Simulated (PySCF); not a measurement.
# SOF₂: core binding energies at several levels of theory, part 2 of 4

PySCF 2.14.0. Atoms count from 0.

## Step 6: Core-electron binding energies: PBE0, X2C

What the job is given:

```
{"job": {"kind": "xps", "xc": "PBE0"}, "charge": 0, "multiplicity": 1}
O      0.866433    -0.949649    -0.597255
S     -0.042971    -0.377630     0.357019
F      0.511565     1.103122     0.692051
F     -1.297167     0.198876    -0.484151
```

Method: delta-SCF UKS PBE0, pcX-2 on the ionised atom, pcseg-1 elsewhere, spin-free X2C.

What it wrote:

```text
ground state, core basis on atom 0 (O), 91 functions
  cycle   1  E = -673.63070978  |g| = 9.88e-01
  cycle   2  E = -672.89003507  |g| = 2.16e+00
  cycle   3  E = -673.78281979  |g| = 4.27e-01
  cycle   4  E = -673.81482814  |g| = 9.29e-02
  cycle   5  E = -673.81619741  |g| = 1.46e-02
  cycle   6  E = -673.81623760  |g| = 3.22e-03
  cycle   7  E = -673.81623998  |g| = 4.77e-04
  E(ground) = -673.81653401 Eh
hole in O 1s of atom 0
  cycle   1  E = -653.18340876  |g| = 2.24e+00
  cycle   2  E = -652.72825266  |g| = 2.21e+00
  cycle   3  E = -653.90979470  |g| = 5.31e-01
  cycle   4  E = -653.95066620  |g| = 3.90e-01
  cycle   5  E = -654.00157129  |g| = 5.87e-02
  cycle   6  E = -654.00276277  |g| = 8.32e-03
  cycle   7  E = -654.00279398  |g| = 1.55e-03
  cycle   8  E = -654.00279587  |g| = 7.19e-04
  cycle   9  E = -654.00279459  |g| = 7.86e-04
  cycle  10  E = -654.00279588  |g| = 1.02e-04
  E(ion) = -654.00307671 Eh   <S^2> = 0.7605   hole on atom = 1.000   binding energy = 539.152 eV
ground state, core basis on atom 1 (S), 102 functions
  cycle   1  E = -673.95809275  |g| = 3.03e-01
  cycle   2  E = -673.95371876  |g| = 1.95e-01
  cycle   3  E = -673.95327403  |g| = 1.93e-01
  cycle   4  E = -673.96017133  |g| = 3.26e-02
  cycle   5  E = -673.96034534  |g| = 8.15e-03
  cycle   6  E = -673.96035533  |g| = 5.65e-04
  cycle   7  E = -673.96035495  |g| = 9.57e-05
  E(ground) = -673.96031998 Eh
hole in S 1s of atom 1
  cycle   1  E = -581.59360409  |g| = 5.13e+00
  cycle   2  E = -581.29067485  |g| = 2.59e+00
  cycle   3  E = -581.42180436  |g| = 1.81e+00
  cycle   4  E = -582.66307155  |g| = 4.45e-01
  cycle   5  E = -582.66160489  |g| = 4.50e-01
  cycle   6  E = -582.73754511  |g| = 6.43e-02
  cycle   7  E = -582.73891916  |g| = 8.19e-03
  cycle   8  E = -582.73894641  |g| = 1.51e-03
  cycle   9  E = -582.73894684  |g| = 7.56e-04
  cycle  10  E = -582.73894750  |g| = 6.15e-04
  cycle  11  E = -582.73894787  |g| = 1.39e-04
  E(ion) = -582.73892947 Eh   <S^2> = 0.7519   hole on atom = 1.000   binding energy = 2482.260 eV
hole in S 2p of atom 1
  cycle   1  E = -667.10739730  |g| = 1.52e+00
  cycle   2  E = -666.65044020  |g| = 1.69e+00
  cycle   3  E = -667.26967530  |g| = 7.65e-01
  cycle   4  E = -667.47077765  |g| = 2.22e-01
  cycle   5  E = -667.47864796  |g| = 1.74e-01
  cycle   6  E = -667.48967732  |g| = 1.33e-02
  cycle   7  E = -667.48974996  |g| = 1.39e-03
  cycle   8  E = -667.48975133  |g| = 6.39e-04
  cycle   9  E = -667.48975126  |g| = 3.56e-04
  E(ion) = -667.48972726 Eh   <S^2> = 0.7529   hole on atom = 1.002   binding energy = 176.074 eV
  2p3/2 = 175.815 eV   2p1/2 = 177.050 eV
ground state, core basis on atom 2 (F), 91 functions
  cycle   1  E = -673.83613603  |g| = 1.16e-01
  cycle   2  E = -673.83489392  |g| = 9.87e-02
  cycle   3  E = -673.83553595  |g| = 7.68e-02
  cycle   4  E = -673.83656004  |g| = 1.27e-02
  cycle   5  E = -673.83658745  |g| = 1.36e-03
  cycle   6  E = -673.83658826  |g| = 2.03e-04
  E(ground) = -673.83653024 Eh
hole in F 1s of atom 2
  cycle   1  E = -647.45606265  |g| = 2.60e+00
  cycle   2  E = -647.36541297  |g| = 2.17e+00
  cycle   3  E = -648.20480907  |g| = 6.72e-01
  cycle   4  E = -648.17851216  |g| = 7.08e-01
  cycle   5  E = -648.37158636  |g| = 1.20e-01
  cycle   6  E = -648.37564674  |g| = 5.73e-02
  cycle   7  E = -648.37677193  |g| = 6.19e-03
  cycle   8  E = -648.37679219  |g| = 1.17e-03
  cycle   9  E = -648.37679326  |g| = 4.54e-04
  E(ion) = -648.37668413 Eh   <S^2> = 0.7573   hole on atom = 1.000   binding energy = 692.798 eV
```

Run time: 12 s. Hardware: 1 thread of Arm Neoverse N1, shared host; peak memory 0.36 GiB.

The holes in one table. −ε is the ground-state orbital energy:

```csv
hole,stands for,environment,ΔSCF (eV; 2p as the shell's mean),−ε (eV),⟨S²⟩
O1s on O0,O0,S=O oxygen,539.15,524.6,0.761
S1s on S1,S1,"sulfur bonded to 2 F, O",2482.26,2436.1,0.752
S2p on S1,S1,"sulfur bonded to 2 F, O",176.23,167.2,0.753
F1s on F2,"F2, F3",fluorine bonded to S,692.80,676.1,0.757
```

Each hole run stands for the others of its class of like atoms.

With the spin-orbit splitting: S1 2p3/2 175.82, 2p1/2 177.05 eV. The table gives each 2p level as the mean over the whole 2p shell (two parts 2p3/2, one part 2p1/2), which differs a little from the single hole in the log.

## Step 7: Core holes by ΔSCF: PBE, X2C

What the job is given:

```
{"job": {"kind": "xps", "xc": "PBE"}, "charge": 0, "multiplicity": 1}
O      0.866433    -0.949649    -0.597255
S     -0.042971    -0.377630     0.357019
F      0.511565     1.103122     0.692051
F     -1.297167     0.198876    -0.484151
```

Method: delta-SCF UKS PBE, pcX-2 on the ionised atom, pcseg-1 elsewhere, spin-free X2C.

What it wrote:

```text
ground state, core basis on atom 0 (O), 91 functions
  cycle   1  E = -673.59142005  |g| = 1.10e+00
  cycle   2  E = -671.16518748  |g| = 3.32e+00
  cycle   3  E = -673.65776837  |g| = 9.19e-01
  cycle   4  E = -673.80947178  |g| = 1.97e-01
  cycle   5  E = -673.81599676  |g| = 3.79e-02
  cycle   6  E = -673.81636453  |g| = 9.51e-03
  cycle   7  E = -673.81638470  |g| = 1.81e-03
  cycle   8  E = -673.81638300  |g| = 1.70e-03
  cycle   9  E = -673.81638481  |g| = 2.42e-04
  E(ground) = -673.81677741 Eh
hole in O 1s of atom 0
  cycle   1  E = -653.19681963  |g| = 2.25e+00
  cycle   2  E = -651.99224147  |g| = 2.70e+00
  cycle   3  E = -653.70513105  |g| = 9.28e-01
  cycle   4  E = -653.81673595  |g| = 7.54e-01
  cycle   5  E = -654.00892669  |g| = 1.41e-01
  cycle   6  E = -654.01573179  |g| = 3.68e-02
  cycle   7  E = -654.01626888  |g| = 5.50e-03
  cycle   8  E = -654.01627198  |g| = 4.72e-03
  cycle   9  E = -654.01627911  |g| = 8.49e-04
  cycle  10  E = -654.01627954  |g| = 9.19e-05
  E(ion) = -654.01663680 Eh   <S^2> = 0.7585   hole on atom = 1.000   binding energy = 538.789 eV
ground state, core basis on atom 1 (S), 102 functions
  cycle   1  E = -673.95789856  |g| = 3.81e-01
  cycle   2  E = -673.94526348  |g| = 2.93e-01
  cycle   3  E = -673.92698146  |g| = 4.17e-01
  cycle   4  E = -673.95906874  |g| = 9.81e-02
  cycle   5  E = -673.96075002  |g| = 2.22e-02
  cycle   6  E = -673.96083056  |g| = 2.72e-03
  cycle   7  E = -673.96082930  |g| = 8.84e-04
  cycle   8  E = -673.96083231  |g| = 1.12e-04
  E(ground) = -673.96077670 Eh
hole in S 1s of atom 1
  cycle   1  E = -581.65816139  |g| = 5.17e+00
  cycle   2  E = -580.22389187  |g| = 3.28e+00
  cycle   3  E = -580.17491006  |g| = 2.44e+00
  cycle   4  E = -582.66978507  |g| = 6.28e-01
  cycle   5  E = -582.52009464  |g| = 8.64e-01
  cycle   6  E = -582.77733511  |g| = 3.19e-01
  cycle   7  E = -582.81375578  |g| = 4.54e-02
  cycle   8  E = -582.81452255  |g| = 8.59e-03
  cycle   9  E = -582.81453887  |g| = 5.01e-03
  cycle  10  E = -582.81454710  |g| = 2.28e-03
  cycle  11  E = -582.81454847  |g| = 2.28e-04
  E(ion) = -582.81452008 Eh   <S^2> = 0.7514   hole on atom = 1.000   binding energy = 2480.216 eV
hole in S 2p of atom 1
  cycle   1  E = -667.14048371  |g| = 1.53e+00
  cycle   2  E = -665.89133870  |g| = 2.30e+00
  cycle   3  E = -667.06059229  |g| = 1.09e+00
  cycle   4  E = -667.43901318  |g| = 4.77e-01
  cycle   5  E = -667.45406475  |g| = 4.39e-01
  cycle   6  E = -667.52621928  |g| = 4.16e-02
  cycle   7  E = -667.52685892  |g| = 9.60e-03
  cycle   8  E = -667.52689134  |g| = 3.18e-03
  cycle   9  E = -667.52689310  |g| = 1.83e-03
  cycle  10  E = -667.52689454  |g| = 3.21e-04
  E(ion) = -667.52685789 Eh   <S^2> = 0.7517   hole on atom = 1.001   binding energy = 175.076 eV
  2p3/2 = 174.831 eV   2p1/2 = 176.079 eV
ground state, core basis on atom 2 (F), 91 functions
  cycle   1  E = -673.83635236  |g| = 1.47e-01
  cycle   2  E = -673.83037565  |g| = 1.90e-01
  cycle   3  E = -673.83301048  |g| = 1.47e-01
  cycle   4  E = -673.83680568  |g| = 3.91e-02
  cycle   5  E = -673.83707326  |g| = 3.64e-03
  cycle   6  E = -673.83707420  |g| = 6.41e-04
  cycle   7  E = -673.83707728  |g| = 4.31e-04
  E(ground) = -673.83699500 Eh
hole in F 1s of atom 2
  cycle   1  E = -647.46857578  |g| = 2.62e+00
  cycle   2  E = -646.83262458  |g| = 2.58e+00
  cycle   3  E = -647.90058731  |g| = 1.09e+00
  cycle   4  E = -647.77814306  |g| = 1.23e+00
  cycle   5  E = -648.34635943  |g| = 3.44e-01
  cycle   6  E = -648.37207629  |g| = 2.28e-01
  cycle   7  E = -648.39037887  |g| = 3.75e-02
  cycle   8  E = -648.39102198  |g| = 1.05e-02
  cycle   9  E = -648.39107192  |g| = 1.31e-03
  cycle  10  E = -648.39107345  |g| = 4.59e-04
  E(ion) = -648.39092942 Eh   <S^2> = 0.7556   hole on atom = 1.000   binding energy = 692.423 eV
```

Wall time 7.3 s (1 thread of Arm Neoverse N1, shared host); peak memory 0.36 GiB.

Binding energies by hole, beside the orbital energy of the ground state; the difference holds orbital relaxation and, for a density functional, its self-interaction error:

```
     hole  stands for              environment  ΔSCF (eV; 2p as the shell's mean)  −ε (eV)   ⟨S²⟩
O1s on O0          O0               S=O oxygen                             538.79    512.1  0.758
S1s on S1          S1  sulfur bonded to 2 F, O                            2480.22   2408.7  0.751
S2p on S1          S1  sulfur bonded to 2 F, O                             175.25    159.9  0.752
F1s on F2      F2, F3     fluorine bonded to S                             692.42    661.9  0.756
```

Each hole run stands for the others of its class of like atoms.

With the spin-orbit splitting: S1 2p3/2 174.83, 2p1/2 176.08 eV. The table gives each 2p level as the mean over the whole 2p shell (two parts 2p3/2, one part 2p1/2), which differs a little from the single hole in the log.

## Step 8: Core-electron binding energies: TPSS, X2C

What the job is given:

```
{"job": {"kind": "xps", "xc": "TPSS"}, "charge": 0, "multiplicity": 1}
O      0.866433    -0.949649    -0.597255
S     -0.042971    -0.377630     0.357019
F      0.511565     1.103122     0.692051
F     -1.297167     0.198876    -0.484151
```

Level: delta-SCF UKS TPSS, pcX-2 on the ionised atom, pcseg-1 elsewhere, spin-free X2C.

What it wrote:

```text
ground state, core basis on atom 0 (O), 91 functions
  cycle   1  E = -674.04800809  |g| = 1.11e+00
  cycle   2  E = -671.81174768  |g| = 3.23e+00
  cycle   3  E = -674.13016473  |g| = 8.80e-01
  cycle   4  E = -674.27047379  |g| = 1.96e-01
  cycle   5  E = -674.27689953  |g| = 3.56e-02
  cycle   6  E = -674.27722087  |g| = 8.41e-03
  cycle   7  E = -674.27723409  |g| = 1.42e-03
  cycle   8  E = -674.27723583  |g| = 1.41e-03
  cycle   9  E = -674.27723569  |g| = 1.47e-04
  E(ground) = -674.27798970 Eh
hole in O 1s of atom 0
  cycle   1  E = -653.62497915  |g| = 2.25e+00
  cycle   2  E = -652.56355911  |g| = 2.61e+00
  cycle   3  E = -654.17113432  |g| = 8.71e-01
  cycle   4  E = -654.26242673  |g| = 7.17e-01
  cycle   5  E = -654.43857365  |g| = 1.31e-01
  cycle   6  E = -654.44448380  |g| = 3.11e-02
  cycle   7  E = -654.44486731  |g| = 4.35e-03
  cycle   8  E = -654.44487098  |g| = 3.61e-03
  cycle   9  E = -654.44487504  |g| = 7.11e-04
  cycle  10  E = -654.44487441  |g| = 1.28e-04
  E(ion) = -654.44565867 Eh   <S^2> = 0.7591   hole on atom = 1.000   binding energy = 539.665 eV
ground state, core basis on atom 1 (S), 102 functions
  cycle   1  E = -674.41654822  |g| = 1.88e+00
  cycle   2  E = -674.40388546  |g| = 2.92e-01
  cycle   3  E = -674.25523486  |g| = 9.18e-01
  cycle   4  E = -674.41721964  |g| = 1.12e-01
  cycle   5  E = -674.41938915  |g| = 2.74e-02
  cycle   6  E = -674.41950971  |g| = 6.42e-03
  cycle   7  E = -674.41951672  |g| = 1.35e-03
  cycle   8  E = -674.41951688  |g| = 1.77e-04
  E(ground) = -674.41961815 Eh
hole in S 1s of atom 1
  cycle   1  E = -582.01835820  |g| = 5.16e+00
  cycle   2  E = -580.77266356  |g| = 3.16e+00
  cycle   3  E = -580.69700073  |g| = 2.36e+00
  cycle   4  E = -583.03689634  |g| = 6.04e-01
  cycle   5  E = -582.90270784  |g| = 8.25e-01
  cycle   6  E = -583.14868770  |g| = 2.60e-01
  cycle   7  E = -583.17299694  |g| = 3.50e-02
  cycle   8  E = -583.17346424  |g| = 6.71e-03
  cycle   9  E = -583.17347603  |g| = 3.68e-03
  cycle  10  E = -583.17347928  |g| = 1.89e-03
  cycle  11  E = -583.17347999  |g| = 1.28e-04
  E(ion) = -583.17360064 Eh   <S^2> = 0.7516   hole on atom = 1.000   binding energy = 2482.931 eV
hole in S 2p of atom 1
  cycle   1  E = -667.59317437  |g| = 1.53e+00
  cycle   2  E = -666.47504609  |g| = 2.20e+00
  cycle   3  E = -667.53780778  |g| = 1.06e+00
  cycle   4  E = -667.90315644  |g| = 4.44e-01
  cycle   5  E = -667.92039484  |g| = 3.97e-01
  cycle   6  E = -667.97995286  |g| = 3.52e-02
  cycle   7  E = -667.98041321  |g| = 7.69e-03
  cycle   8  E = -667.98043513  |g| = 2.21e-03
  cycle   9  E = -667.98043543  |g| = 1.63e-03
  cycle  10  E = -667.98043726  |g| = 2.06e-04
  E(ion) = -667.98055097 Eh   <S^2> = 0.7519   hole on atom = 1.001   binding energy = 175.216 eV
  2p3/2 = 174.975 eV   2p1/2 = 176.222 eV
ground state, core basis on atom 2 (F), 91 functions
  cycle   1  E = -674.29652202  |g| = 8.67e-01
  cycle   2  E = -674.29111282  |g| = 1.85e-01
  cycle   3  E = -674.23858464  |g| = 5.61e-01
  cycle   4  E = -674.29661416  |g| = 6.12e-02
  cycle   5  E = -674.29728184  |g| = 6.07e-03
  cycle   6  E = -674.29728628  |g| = 4.11e-03
  cycle   7  E = -674.29728805  |g| = 8.39e-04
  cycle   8  E = -674.29728959  |g| = 1.47e-04
  E(ground) = -674.29761483 Eh
hole in F 1s of atom 2
  cycle   1  E = -647.89230974  |g| = 2.62e+00
  cycle   2  E = -647.35401234  |g| = 2.51e+00
  cycle   3  E = -648.36794537  |g| = 1.04e+00
  cycle   4  E = -648.23022731  |g| = 1.19e+00
  cycle   5  E = -648.77665711  |g| = 3.10e-01
  cycle   6  E = -648.79742888  |g| = 2.07e-01
  cycle   7  E = -648.81259700  |g| = 3.07e-02
  cycle   8  E = -648.81303535  |g| = 8.14e-03
  cycle   9  E = -648.81306430  |g| = 9.14e-04
  cycle  10  E = -648.81306548  |g| = 2.79e-04
  E(ion) = -648.81329086 Eh   <S^2> = 0.7562   hole on atom = 1.000   binding energy = 693.464 eV
```

It took 11 s on 1 thread of Arm Neoverse N1, shared host; peak memory 0.36 GiB.

Binding energies by hole, beside the orbital energy of the ground state; the difference holds orbital relaxation and, for a density functional, its self-interaction error:

```csv
hole,stands for,environment,ΔSCF (eV; 2p as the shell's mean),−ε (eV),⟨S²⟩
O1s on O0,O0,S=O oxygen,539.67,515.7,0.759
S1s on S1,S1,"sulfur bonded to 2 F, O",2482.93,2417.2,0.752
S2p on S1,S1,"sulfur bonded to 2 F, O",175.39,160.8,0.752
F1s on F2,"F2, F3",fluorine bonded to S,693.46,666.0,0.756
```

Each hole run stands for the others of its class of like atoms.

With the spin-orbit splitting: S1 2p3/2 174.98, 2p1/2 176.22 eV. The table gives each 2p level as the mean over the whole 2p shell (two parts 2p3/2, one part 2p1/2), which differs a little from the single hole in the log.

## Step 9: Core holes by ΔSCF: HF, X2C

What the job is given:

```
{"job": {"kind": "xps", "xc": "HF"}, "charge": 0, "multiplicity": 1}
O      0.866433    -0.949649    -0.597255
S     -0.042971    -0.377630     0.357019
F      0.511565     1.103122     0.692051
F     -1.297167     0.198876    -0.484151
```

Level: delta-SCF UKS HF, pcX-2 on the ionised atom, pcseg-1 elsewhere, spin-free X2C.

What it wrote:

```text
ground state, core basis on atom 0 (O), 91 functions
  cycle   1  E = -672.17758613  |g| = 8.50e-01
  cycle   2  E = -672.26029763  |g| = 6.00e-01
  cycle   3  E = -672.32424631  |g| = 8.50e-02
  cycle   4  E = -672.32570992  |g| = 2.75e-02
  cycle   5  E = -672.32599121  |g| = 1.21e-02
  cycle   6  E = -672.32604207  |g| = 3.22e-03
  cycle   7  E = -672.32605228  |g| = 7.26e-04
  cycle   8  E = -672.32605269  |g| = 1.51e-04
  E(ground) = -672.32605269 Eh
hole in O 1s of atom 0
  cycle   1  E = -651.69368335  |g| = 2.20e+00
  cycle   2  E = -652.16967693  |g| = 1.24e+00
  cycle   3  E = -652.50513904  |g| = 1.26e-01
  cycle   4  E = -652.51004993  |g| = 3.67e-02
  cycle   5  E = -652.51068549  |g| = 1.73e-02
  cycle   6  E = -652.51099665  |g| = 7.34e-03
  cycle   7  E = -652.51106924  |g| = 2.88e-03
  cycle   8  E = -652.51108695  |g| = 1.48e-03
  cycle   9  E = -652.51109353  |g| = 7.98e-04
  cycle  10  E = -652.51109590  |g| = 3.92e-04
  E(ion) = -652.51109590 Eh   <S^2> = 0.7735   hole on atom = 1.000   binding energy = 539.192 eV
ground state, core basis on atom 1 (S), 102 functions
  cycle   1  E = -672.46853212  |g| = 1.30e-01
  cycle   2  E = -672.46966624  |g| = 5.40e-02
  cycle   3  E = -672.47007143  |g| = 2.13e-02
  cycle   4  E = -672.47016303  |g| = 3.56e-03
  cycle   5  E = -672.47016887  |g| = 1.66e-03
  cycle   6  E = -672.47017015  |g| = 6.03e-04
  cycle   7  E = -672.47017032  |g| = 1.83e-04
  E(ground) = -672.47017032 Eh
hole in S 1s of atom 1
  cycle   1  E = -579.93951994  |g| = 5.04e+00
  cycle   2  E = -580.79051179  |g| = 1.28e+00
  cycle   3  E = -580.97512986  |g| = 4.76e-01
  cycle   4  E = -581.05008615  |g| = 1.02e-01
  cycle   5  E = -581.05429798  |g| = 3.13e-02
  cycle   6  E = -581.05473867  |g| = 1.05e-02
  cycle   7  E = -581.05494150  |g| = 5.12e-03
  cycle   8  E = -581.05499519  |g| = 2.30e-03
  cycle   9  E = -581.05500803  |g| = 1.61e-03
  cycle  10  E = -581.05501919  |g| = 8.65e-04
  cycle  11  E = -581.05502312  |g| = 4.81e-04
  E(ion) = -581.05502312 Eh   <S^2> = 0.7568   hole on atom = 1.000   binding energy = 2487.533 eV
hole in S 2p of atom 1
  cycle   1  E = -665.57712792  |g| = 1.49e+00
  cycle   2  E = -665.81711319  |g| = 7.17e-01
  cycle   3  E = -665.93215684  |g| = 2.14e-01
  cycle   4  E = -665.94815519  |g| = 3.73e-02
  cycle   5  E = -665.94899788  |g| = 2.07e-02
  cycle   6  E = -665.94924898  |g| = 8.28e-03
  cycle   7  E = -665.94938510  |g| = 3.82e-03
  cycle   8  E = -665.94941515  |g| = 1.88e-03
  cycle   9  E = -665.94942427  |g| = 9.70e-04
  cycle  10  E = -665.94942720  |g| = 4.29e-04
  E(ion) = -665.94942720 Eh   <S^2> = 0.7622   hole on atom = 1.002   binding energy = 177.438 eV
  2p3/2 = 177.096 eV   2p1/2 = 178.287 eV
ground state, core basis on atom 2 (F), 91 functions
  cycle   1  E = -672.34609722  |g| = 4.77e-02
  cycle   2  E = -672.34643355  |g| = 1.91e-02
  cycle   3  E = -672.34649985  |g| = 9.14e-03
  cycle   4  E = -672.34652258  |g| = 2.59e-03
  cycle   5  E = -672.34652683  |g| = 1.03e-03
  cycle   6  E = -672.34652731  |g| = 3.75e-04
  E(ground) = -672.34652731 Eh
hole in F 1s of atom 2
  cycle   1  E = -645.96045033  |g| = 2.56e+00
  cycle   2  E = -646.60478738  |g| = 1.25e+00
  cycle   3  E = -646.86802374  |g| = 1.24e-01
  cycle   4  E = -646.87131046  |g| = 7.88e-02
  cycle   5  E = -646.87368368  |g| = 1.61e-02
  cycle   6  E = -646.87397795  |g| = 7.76e-03
  cycle   7  E = -646.87406151  |g| = 4.70e-03
  cycle   8  E = -646.87411082  |g| = 3.11e-03
  cycle   9  E = -646.87415553  |g| = 2.25e-03
  cycle  10  E = -646.87419256  |g| = 1.36e-03
  cycle  11  E = -646.87420629  |g| = 7.54e-04
  cycle  12  E = -646.87420967  |g| = 4.14e-04
  E(ion) = -646.87420967 Eh   <S^2> = 0.7740   hole on atom = 1.000   binding energy = 693.137 eV
```

Run time: 7.8 s. Hardware: 1 thread of Arm Neoverse N1, shared host; peak memory 0.36 GiB.

The holes in one table. −ε is the ground-state orbital energy:

```csv
hole,stands for,environment,ΔSCF (eV; 2p as the shell's mean),−ε (eV),⟨S²⟩
O1s on O0,O0,S=O oxygen,539.19,561.4,0.773
S1s on S1,S1,"sulfur bonded to 2 F, O",2487.53,2517.9,0.757
S2p on S1,S1,"sulfur bonded to 2 F, O",177.49,187.6,0.762
F1s on F2,"F2, F3",fluorine bonded to S,693.14,718.0,0.774
```

Each hole run stands for the others of its class of like atoms.

With the spin-orbit splitting: S1 2p3/2 177.10, 2p1/2 178.29 eV. The table gives each 2p level as the mean over the whole 2p shell (two parts 2p3/2, one part 2p1/2), which differs a little from the single hole in the log.

[end of part 2 of 4]
